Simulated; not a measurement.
# GaSb (zincblende type): maximally localised Wannier functions

Aim: build maximally localised Wannier functions for GaSb (zincblende type) from several sets of trial orbitals, and check spreads and centres, and how well the models interpolate the bands. The runs, in order: PBE, anion s p, 6×6×6; PBE, anion s p, 4×4×4; PBE, anion p, 6×6×6; PBE, all s p, disentangled, 6×6×6; PBE, cation s and anion p, disentangled, 6×6×6; r2SCAN, anion s p, 6×6×6; r2SCAN, cation s and anion p, disentangled, 6×6×6; r2SCAN, all s p, disentangled, 6×6×6; HSE06, anion s p, 6×6×6; HSE06, cation s and anion p, disentangled, 6×6×6 (level, trial orbitals, Wannier mesh).

Program: an electronic-structure code. Level of theory: plane waves, PAW. These are calculated values, not measurements.

2 further runs of the same task are left out: 2 that didn't finish. Runs told in other sessions of the task aren't counted.

## 1. The structure to begin with

It takes space group F-43m (No. 216, cubic). Conventional cell: a = 6.132 Å, b = 6.132 Å, c = 6.132 Å, α = 90.00°, β = 90.00°, γ = 90.00°. Ga (site symmetry -43m) has 4 Sb at 2.66 Å in its first shell of neighbours. Sb (site symmetry -43m) is surrounded by 4 Ga at 2.66 Å.

Coordinates:

```
Ga Sb
1.0
     0.00000    3.06588    3.06588
     3.06588    0.00000    3.06588
     3.06588    3.06588    0.00000
Ga Sb
1 1
Direct
  0.00000 0.00000 0.00000
  0.25000 0.25000 0.25000
```

Cell and atoms come from an earlier r2SCAN relaxation. No run includes spin-orbit coupling, which matters for Sb.

## 2. PBE, anion s p, 6×6×6

The input, input.yaml:

```yaml
crystal:
  lattice:
    - [0.0, 3.0658788003, 3.0658788003]
    - [3.0658788003, 0.0, 3.0658788003]
    - [3.0658788003, 3.0658788003, 0.0]
  atoms:
    - { symbol: Ga, position: [0.0, 0.0, 0.0] }
    - { symbol: Sb, position: [0.25, 0.25, 0.25] }
kpoints:
  mp_grid: { grid: [6, 6, 6] }
  band_path:
    path:
      - [[0.0, 0.0, 0.0], [-0.5, -0.5, -2.895967631396e-33], [-0.375, -0.375, 0.25]]
      - [[-0.375, 2.019692968553e-17, 0.375], [0.0, 0.0, 0.0], [1.684787636783e-18, 1.684787636783e-18, 0.5], [-0.5, -0.25, 0.25], [-0.5, -0.5, -2.895967631396e-33]]
    npoints: 10
hamiltonian:
  xc: pbe
scf:
  occupations: { method: fermi_dirac, width: 0.02 }
  n_extra_bands: 6
output:
  forces: false
  stress: false
  eigenvalues: true
  wannier:
    kmesh: [6, 6, 6]
    projections: [{ species: Sb, l: s, shell: 5 }, { species: Sb, l: p, shell: 5 }]
    minimise: true
    write_hr: true
    conv_tol: 1.0e-08
    max_iter: 3000
  write_density: true
  write_potential: true
  elf: true
  volumetric_format: npy
```

The run is started by

```
$ dft run input.yaml --threads 4 --pin off --max-ram 3686MiB --backend cpu --events-out ev --progress --plain --runs-dir out
```

After this run come: PBE, anion s p, 4×4×4; PBE, anion p, 6×6×6; PBE, all s p, disentangled, 6×6×6; PBE, cation s and anion p, disentangled, 6×6×6; r2SCAN, anion s p, 6×6×6; r2SCAN, cation s and anion p, disentangled, 6×6×6; r2SCAN, all s p, disentangled, 6×6×6; HSE06, anion s p, 6×6×6; HSE06, cation s and anion p, disentangled, 6×6×6.

Q: Predict the results of all the runs planned. Wanted: total spread, PBE, anion s p, 6×6×6; total spread, PBE, anion s p, 4×4×4; total spread, PBE, anion p, 6×6×6; total spread, PBE, all s p, disentangled, 6×6×6; total spread, PBE, cation s and anion p, disentangled, 6×6×6; total spread, r2SCAN, anion s p, 6×6×6; total spread, r2SCAN, cation s and anion p, disentangled, 6×6×6; total spread, r2SCAN, all s p, disentangled, 6×6×6; total spread, HSE06, anion s p, 6×6×6.

As calculated:

```
                                                       quantity                         value
                            total spread, PBE, anion s p, 6×6×6      9.89 Å² over 4 functions
                            total spread, PBE, anion s p, 4×4×4      8.57 Å² over 4 functions
                              total spread, PBE, anion p, 6×6×6     12.54 Å² over 3 functions
                total spread, PBE, all s p, disentangled, 6×6×6     14.34 Å² over 8 functions
   total spread, PBE, cation s and anion p, disentangled, 6×6×6     14.76 Å² over 4 functions
                         total spread, r2SCAN, anion s p, 6×6×6      9.99 Å² over 4 functions
total spread, r2SCAN, cation s and anion p, disentangled, 6×6×6     15.55 Å² over 4 functions
             total spread, r2SCAN, all s p, disentangled, 6×6×6     14.91 Å² over 8 functions
                          total spread, HSE06, anion s p, 6×6×6      9.71 Å² over 4 functions
 total spread, HSE06, cation s and anion p, disentangled, 6×6×6     15.74 Å² over 4 functions
                                       centres of the first set  1.06 Å from the nearest atom
```

What this shows: With PBE, anion s p, 6×6×6 the 4 functions move off the atoms, with a mean spread of 2.47 Å²; 92 % of the total is gauge invariant. The total spread goes from 8.57 Å² on 4×4×4 to 9.89 Å² on 6×6×6: finite differences in k understate it on coarse meshes, while the largest miss of a band goes from 0.77 to 0.52 eV. On one set and mesh the functional gives 9.89 (PBE), 9.99 (r2SCAN), 9.71 (HSE06) Å². The disentangled models miss some band by up to 1.7 eV, which may lie outside their frozen windows.

**Sources of the measured values.**

Gallium antimonide (GaSb), zinc-blende phase

Gallium antimonide is a III-V semiconductor that crystallises in the cubic zinc-blende (sphalerite) structure, space group F-43m. The values below are for bulk crystals and come from reference works, so they suit a general comparison better than a fine test.

The cubic lattice parameter is 6.0954 Å at room temperature [5]. The mass density is 5.61 g cm⁻³ [9], in keeping with that cell. X-ray diffraction gives a linear thermal expansion coefficient of (7.75 ± 0.5) × 10⁻⁶ /K near room temperature [1]. Under pressure at room temperature, the sphalerite phase transforms to a white-tin structure at 7.65 GPa [14], though reported pressures vary between studies.

Two values are given for each room-temperature elastic constant: 88.34 and 88.5 GPa for C11, 40.23 and 40.4 GPa for C12, and 43.2 and 43.22 GPa for C44 [7]. The members of each pair differ by less than one per cent. The Debye temperature is 265 K [5].

Raman scattering at room temperature, on material of natural isotopic composition, places the zone-centre TO mode at 223.6 cm⁻¹ and the LO mode at 232.6 cm⁻¹ [2]. Another compiled LO energy, 29.8 meV at room temperature [4], lies about 8 cm⁻¹ above the Raman value. The static relative permittivity is 15.7 [6] and the high-frequency dielectric constant 14.44 [7], both at room temperature. Another compilation recommends 13.8 for the high-frequency constant, so the ratio of the two constants cannot decide between the LO energies. The Raman value, a direct measurement of the zone-centre mode, is to be preferred.

The band gap is 0.73 eV at room temperature [3], and the electron effective mass at the conduction band minimum is 0.042 m0 [8]. Electroreflectance gives a spin-orbit splitting of 756 ± 15 meV for the valence band top at Γ, measured at 10 K [1], and 430 ± 10 meV for the valence band at L [1]. The splitting at Γ is about as large as the gap itself. It raises the valence band top by about a third of its size, so a calculation without spin-orbit coupling should be compared with a gap roughly 0.25 eV wider than the measured one.

Reflectivity at 297 K shows the E1 peak at 2.02 eV and the E2 peak at 4.3 eV [11]. Such peak positions need not coincide with critical-point energies fitted to a dielectric function. Spectroscopic ellipsometry at room temperature gives a real refractive index of 4.388 at 1.5 eV, 5.239 at 2.0 eV, 4.312 at 2.5 eV, 3.785 at 3.5 eV and 3.450 at 4.0 eV [12]. The index then drops steeply to 1.586 at 4.5 eV, and continues through 1.369 at 5.0 eV and 1.212 at 5.5 eV to 0.935 at 6.0 eV [12].

The enthalpy of formation from the elements at 298 K is −41.86 kJ/mol, and the standard entropy at the same temperature is 77.36 J/(mol K) [13]. The heat capacity at constant pressure is 11.60 cal/(K mol) at 298.15 K [10].

Sources

[1] a printed reference work, on lattice and electronic properties of gallium compounds
[2] a printed reference work, on zone-centre phonons in semiconductors and insulators
[3] a printed reference work, on III-V semiconductor compounds and epitaxial growth
[4] a printed reference work, on band and phonon properties of III-V semiconductors
[5] a printed reference work, on physico-chemical properties of semiconductors by crystal structure
[6] a printed reference work, on semiconductor lattice properties for microwave transistors
[7] a printed reference work, on physical properties of gallium antimonide semiconductor
[8] a printed reference work, on semiconductor band gaps, effective masses and alloying
[9] a printed reference work, on properties of III-V compound semiconductors
[10] a printed reference work, on standard thermochemical properties of inorganic compounds
[11] a printed reference work, on reflectivity peaks and spin-orbit splittings of zinc-blende semiconductors
[12] a printed reference work, on physical properties of gallium antimonide and indium nitride
[13] a printed reference work, on standard thermodynamic data of elements and compounds
[14] a printed reference work, on physical properties of gallium arsenide and gallium antimonide

Run times: 10 timed runs behind this (inputs of 2 atoms) needed 2.3 s to 5.2 min of wall time each (median 6 s), on 4 threads of Arm Neoverse V1. The hosts were shared, and the program was a development build.
